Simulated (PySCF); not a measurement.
**GeO (SMILES [O]=[Ge]): wB97M-V/cc-pVTZ**

What is the vertical ionisation energy of GeO at wB97M-V/cc-pVTZ? 

The calculation is run with PySCF 2.14.0.

9 further runs of the same task are left out: 4 that didn't finish, 5 set aside as unsound or not needed.

**Experimental background.**

Germanium monoxide is a closed-shell diatomic with ten valence electrons, isovalent with CO and SiO, and it has a short, strong and polar multiple bond.

The equilibrium Ge–O distance in the X ¹Σ⁺ ground state, compiled from spectroscopy, is 1.625 Å [2]. Two other reference works give 1.651 Å [3] and 1.650 Å [4] for the gaseous molecule. These are old values, too long by about 0.03 Å, and the shorter distance is the one to set beside a computed equilibrium geometry.

The harmonic wavenumber ωₑ of the ground state is 986.49 cm⁻¹, also a compiled spectroscopic value [2]. The observed stretching fundamental of ⁷⁴Ge¹⁶O in an inert gas matrix is 973 cm⁻¹ [5]. The two are different quantities: anharmonicity lowers the fundamental by roughly 9 cm⁻¹, and the matrix can shift it further. A harmonic calculation therefore belongs beside ωₑ.

For the strength of the bond, reference works give 669 kJ/mol [6] and, in an older compilation, a dissociation energy of 6.89 eV [7]; on a common scale they differ by about 4 kJ/mol. Both are somewhat higher than the later accepted value of roughly 660 kJ/mol. The polarity of the bond appears in a total dipole moment of 3.282 D for the gaseous molecule [1].

The compiled standard entropy of the gas, 219.91 J/(mol K) [8], is an old value, lower than later tables by about 4 J/(mol K).

Sources

[1] a printed reference work, on electric dipole moments of small molecules
[2] a printed reference work, on spectroscopic constants of ground-state diatomic molecules
[3] a printed reference work, on bond energies and lengths of gaseous monoxides
[4] a printed reference work, on bond properties of heteronuclear diatomic molecules
[5] a printed reference work, on vibrational frequencies of diatomic molecules and radicals
[6] a printed reference work, on melting points, boiling points and bond dissociation energies
[7] a printed reference work, on electron affinities and diatomic molecule dissociation energies
[8] a printed reference work, on germanium electrode potentials and thermodynamic data

The runs below aren't set against these values.

## 1. The structure to begin with

GeO: 2 atoms, total charge 0, spin state singlet. As SMILES, `[O]=[Ge]`. The shape comes from GFN2-xTB, which is rough for such elements, and wasn't checked as a minimum.

Bond lengths: O1–Ge2 1.576 Å.

## 2. The energy at wB97M-V/cc-pVTZ

calc.py

```python
# GeO
from pyscf import gto, dft

mol = gto.M(
    atom='''
O      0.000000     0.000000     0.000000
Ge     0.000000     0.000000     1.576490
''',
    basis='cc-pvtz',
    verbose=3,
    max_memory=1860,
)

calc0 = dft.RKS(mol)
calc0.xc = 'wb97m-v'
calc0.conv_tol = 1e-10
calc0.nlcgrids.level = 1
calc0.grids.level = 5
calc0.kernel()
if not calc0.converged:
    calc0 = calc0.newton().run(calc0.mo_coeff, calc0.mo_occ)

e_tot = calc0.e_tot
print('E = %.10f Eh' % e_tot)
```

The run is started by

```bash
OMP_NUM_THREADS=1 python calc.py
```

Output:

```text
converged SCF energy = -2152.1663563029
E = -2152.1663563029 Eh
```

Run time: 22 s. Hardware: 1 thread of Arm Neoverse V2, shared host; peak memory 0.39 GiB.

## 3. The doublet cation, same level

input.py

```python
from pyscf import gto, dft

molecule = gto.M(
    atom='''
O      0.000000     0.000000     0.000000
Ge     0.000000     0.000000     2.979134
''',
    max_memory=1860,
    spin=1,
    charge=1,
    basis='cc-pvtz',
    unit='bohr',
    verbose=3,
)

mf = dft.UKS(molecule, xc='wb97m-v')
mf.grids.level = 5
mf.conv_tol = 1e-10
mf.nlcgrids.level = 1
mf.kernel()
if not mf.converged:
    mf = mf.newton().run(mf.mo_coeff, mf.mo_occ)

e_final = mf.e_tot
print(f'total energy: {e_final:.8f} hartree')
```

The run is started by

```bash
OMP_NUM_THREADS=1 python input.py
```

Output:

```text
converged SCF energy = -2151.75853797107  <S^2> = 0.76272527  2S+1 = 2.012685
total energy: -2151.75853797 hartree
```

Run time: 39 s. Hardware: 1 thread of Arm Neoverse V2, shared host; peak memory 0.39 GiB.

## 4. Results

Level: wB97M-V/cc-pVTZ.

| quantity | value |
| --- | --- |
| singlet GeO: total energy | -2152.16636 Eh |
| singlet GeO: dipole moment | 3.15 D |
| singlet GeO: HOMO energy | -10.76 eV |
| singlet GeO: LUMO energy | 0.12 eV |
| singlet GeO: HOMO–LUMO gap | 10.88 eV |
| doublet cation: total energy | -2151.75854 Eh |
| doublet cation: HOMO energy (highest over α and β) | -19.79 eV |
| doublet cation: LUMO energy (lowest over α and β) | -11.46 eV |
| doublet cation: ⟨S²⟩ | 0.763 |
| vertical ionisation energy (to the doublet cation) | 11.097 eV |

The vertical ionisation energy comes to 11.10 eV (1071 kJ/mol). The negative HOMO energy of the first species, 10.76 eV, lies 0.34 eV below that difference.
